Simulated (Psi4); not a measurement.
# CH6Si (methylsilane) at B3LYP/def2-SVP (sweep point 2)

Aim: the vertical electron affinity of CH6Si (methylsilane) at B3LYP/def2-SVP (sweep point 2), from 2 runs. 

Program for the calculation: Psi4 1.11.

**What is known from experiment.**

Methylsilane is a symmetric rotor whose threefold axis runs along the C–Si bond. A compilation of rotational spectroscopy gives the rotational constant B, perpendicular to that axis, as 10968.96 MHz [5]. The compiled C–Si bond length is 1.867 Å [4], and the compiled electric dipole moment of the gas-phase molecule is 0.735 D [1].

The gas-phase heat of formation from the elements is listed as −8.0 kcal/mol, a compiled experimental value [3]. For breaking one Si–H bond to give CH₃SiH₂ and H, a reference work lists an enthalpy of 374.9 kJ/mol at 298 K [6]; this is an older value, and later work puts it higher. Zero-point energy, only partly offset by thermal terms, places this enthalpy roughly 20 kJ/mol below the static bond energy.

Fragmentation on ionization was studied in the gas phase by electron impact with the retarding potential difference method. The compiled appearance energies are 11.45 ± 0.05 eV for CH₄Si⁺, formed with loss of H₂, 11.80 ± 0.05 eV for CH₅Si⁺, formed with loss of H, and 14.05 ± 0.05 eV for CH₃Si⁺, formed with loss of H₂ and H [2]. Among these three channels, loss of H₂ thus opens first, 0.35 eV below loss of a hydrogen atom. These energies are onsets of ion formation, not adiabatic reaction energies.

Sources

[1] a printed reference work, on gas-phase electric dipole moments of small molecules
[2] a printed reference work, on ionization and appearance potentials of silicon compounds
[3] a printed reference work, on calculated and experimental heats of formation of molecules
[4] a printed reference work, on pi bonding and geometry of small molecules
[5] a printed reference work, on rotational energy levels of symmetric rotor molecules
[6] a printed reference work, on bond dissociation energies of polyatomic molecules

This is context; the session makes no direct comparison.

## (1) The system as given

The species is CH6Si (8 atoms), meant as a singlet with charge 0. SMILES: `C[SiH3]`. The coordinates come from a PBE0-D4/def2-TZVP relaxation.

Bond lengths: C1–Si2 1.871 Å, C1–H3 1.092 Å, C1–H4 1.092 Å, C1–H5 1.092 Å, Si2–H6 1.488 Å, Si2–H7 1.488 Å, Si2–H8 1.488 Å. Some angles: C1–Si2–H6 110.7°, C1–Si2–H7 110.7°, C1–Si2–H8 110.7°, Si2–C1–H3 110.8°, Si2–C1–H4 110.8°, Si2–C1–H5 110.8°, H6–Si2–H7 108.2°, H6–Si2–H8 108.2°, H7–Si2–H8 108.2°, H3–C1–H4 108.1°.

## (2) The energy at B3LYP/def2-SVP (sweep point 2)

Contents of job.dat:

```
memory 1600 mb

molecule system {
  0 1
  C     -0.181500     0.239740    -0.940300
  Si     0.162420    -0.214550     0.841500
  H     -1.240470     0.112510    -1.175580
  H      0.395470    -0.391420    -1.619800
  H      0.086600     1.280720    -1.133860
  H     -0.624960     0.646220     1.765390
  H      1.605560    -0.040010     1.159870
  H     -0.203110    -1.633210     1.102780
  symmetry c1
}

set {
  puream               true
  scf_type             pk
  dft_radial_points    99
  dft_spherical_points 590
}

energy('b3lyp/def2-SVP')
print_variables()
```

On the command line:

```
$ psi4 -i job.dat -o job.out -n 1
```

job.out (excerpt; [...] marks lines left out):

```text
[...]
  Running in c1 symmetry.
[...]
  Nuclear repulsion =   62.848655984179004
[...]
  Multiplicity = 1
[...]
  Nalpha       = 13
  Nbeta        = 13
[...]
    Number of basis functions: 62
[...]
   @RKS iter   1:  -330.88571001968882   -2.67709e-01   1.02501e-02 DIIS/ADIIS
[...]
   @RKS iter   7:  -331.10823968957362   -4.87769e-08   4.67126e-07 DIIS
[...]
    Orbital Energies [Eh]
    ---------------------
    Doubly Occupied:
       1A    -66.103671     2A    -10.176015     3A     -5.274579
       4A     -3.636189     5A     -3.636189     6A     -3.635748
       7A     -0.698304     8A     -0.518799     9A     -0.414735
      10A     -0.414733    11A     -0.334555    12A     -0.334554
      13A     -0.329754
[...]
  @RKS Final Energy:  -331.10823968957362
   => Energetics <=
    Nuclear Repulsion Energy =             62.8486559841790040
    One-Electron Energy =                -580.4306331719726586
    Two-Electron Energy =                 209.5304118053375078
    DFT Exchange-Correlation Energy =     -23.0566743071174614
    Empirical Dispersion Energy =           0.0000000000000000
    VV10 Nonlocal Energy =                  0.0000000000000000
    Total Energy =                       -331.1082396895736224
[...]
 Multipole Moments:
 ------------------------------------------------------------------------------------
     Multipole            Electronic (a.u.)      Nuclear  (a.u.)        Total (a.u.)
 ------------------------------------------------------------------------------------
 L = 1.  Multiply by 2.5417464519 to convert [e a0] to [Debye]
 Dipole X            :          0.2138669           -0.2712066           -0.0573398
 Dipole Y            :         -0.2825565            0.3582950            0.0757385
 Dipole Z            :          1.1082428           -1.4052898           -0.2970470
 Magnitude           :                                                    0.3118671
[...]
```

Run time: 11 s. Hardware: 1 thread of Intel Xeon at 2.70GHz, shared host; peak memory 0.99 GiB.

## (3) The doublet anion, same level

Contents of job.dat:

```
memory 1600 mb

molecule system {
  -1 2
  C     -0.181500     0.239740    -0.940300
  Si     0.162420    -0.214550     0.841500
  H     -1.240470     0.112510    -1.175580
  H      0.395470    -0.391420    -1.619800
  H      0.086600     1.280720    -1.133860
  H     -0.624960     0.646220     1.765390
  H      1.605560    -0.040010     1.159870
  H     -0.203110    -1.633210     1.102780
  units angstrom
  symmetry c1
}

set basis def2-SVP
set reference uks
set puream true
set scf_type pk
set dft_radial_points 99
set dft_spherical_points 590
set maxiter 100

e, wfn = energy("b3lyp", return_wfn=True)
```

On the command line:

```
$ psi4 -n 1 job.dat job.out
```

job.out (excerpt; [...] marks lines left out):

```text
[...]
  Running in c1 symmetry.
[...]
  Nuclear repulsion =   62.848655984179004
[...]
  Multiplicity = 2
[...]
  Nalpha       = 14
  Nbeta        = 13
[...]
    Number of basis functions: 62
[...]
   @UKS iter   1:  -330.61928129681064   -1.28020e-03   1.24876e-02 DIIS/ADIIS
[...]
   @UKS iter   9:  -331.00138408661638   -2.46044e-08   5.59292e-07 DIIS
[...]
   @S^2 Observed:                7.512933276E-01
[...]
    Orbital Energies [Eh]
    ---------------------
    Alpha Occupied:
       1A    -65.894756     2A     -9.953418     3A     -5.062012
       4A     -3.424543     5A     -3.424543     6A     -3.422415
       7A     -0.488119     8A     -0.312107     9A     -0.205548
      10A     -0.205547    11A     -0.131321    12A     -0.131320
      13A     -0.121150    14A      0.175968
    Alpha Virtual:
      15A      0.262006    16A      0.262007    17A      0.274501
      18A      0.297785    19A      0.297786    20A      0.307810
      21A      0.445621    22A      0.501087    23A      0.501087
      24A      0.578441    25A      0.578442    26A      0.580725
[...]
  @UKS Final Energy:  -331.00138408661638
   => Energetics <=
    Nuclear Repulsion Energy =             62.8486559841790040
    One-Electron Energy =                -585.7878753037236947
    Two-Electron Energy =                 215.1516846226028292
    DFT Exchange-Correlation Energy =     -23.2138493896745466
    Empirical Dispersion Energy =           0.0000000000000000
    VV10 Nonlocal Energy =                  0.0000000000000000
    Total Energy =                       -331.0013840866163832
[...]
 Multipole Moments:
 ------------------------------------------------------------------------------------
     Multipole            Electronic (a.u.)      Nuclear  (a.u.)        Total (a.u.)
 ------------------------------------------------------------------------------------
 L = 1.  Multiply by 2.5417464519 to convert [e a0] to [Debye]
 Dipole X            :          0.3248947           -0.2712066            0.0536881
 Dipole Y            :         -0.4292310            0.3582950           -0.0709360
 Dipole Z            :          1.6835151           -1.4052898            0.2782253
 Magnitude           :                                                    0.2921021
[...]
```

It took 18 s on 1 thread of Intel Xeon at 2.70GHz, shared host; peak memory 0.99 GiB.

## (4) Summary of results

At B3LYP/def2-SVP (sweep point 2):

```
                                         quantity          value
                      singlet CH6Si: total energy  -331.10824 Eh
                     singlet CH6Si: dipole moment         0.79 D
                       singlet CH6Si: HOMO energy       -8.97 eV
                       singlet CH6Si: LUMO energy        1.03 eV
                     singlet CH6Si: HOMO–LUMO gap       10.00 eV
                      doublet anion: total energy  -331.00138 Eh
doublet anion: HOMO energy (highest over α and β)        4.79 eV
 doublet anion: LUMO energy (lowest over α and β)        6.34 eV
                              doublet anion: ⟨S²⟩          0.751
vertical electron affinity (to the doublet anion)      -2.908 eV
```

In words: The anion lies 2.91 eV (67 kcal/mol) above the neutral: the electron isn't bound at this level, and such a value depends on the basis. Without diffuse functions anions come out too high. The HOMO (doublet anion) lies at positive energy, 4.79 eV; only total energies tell whether the electron is bound.
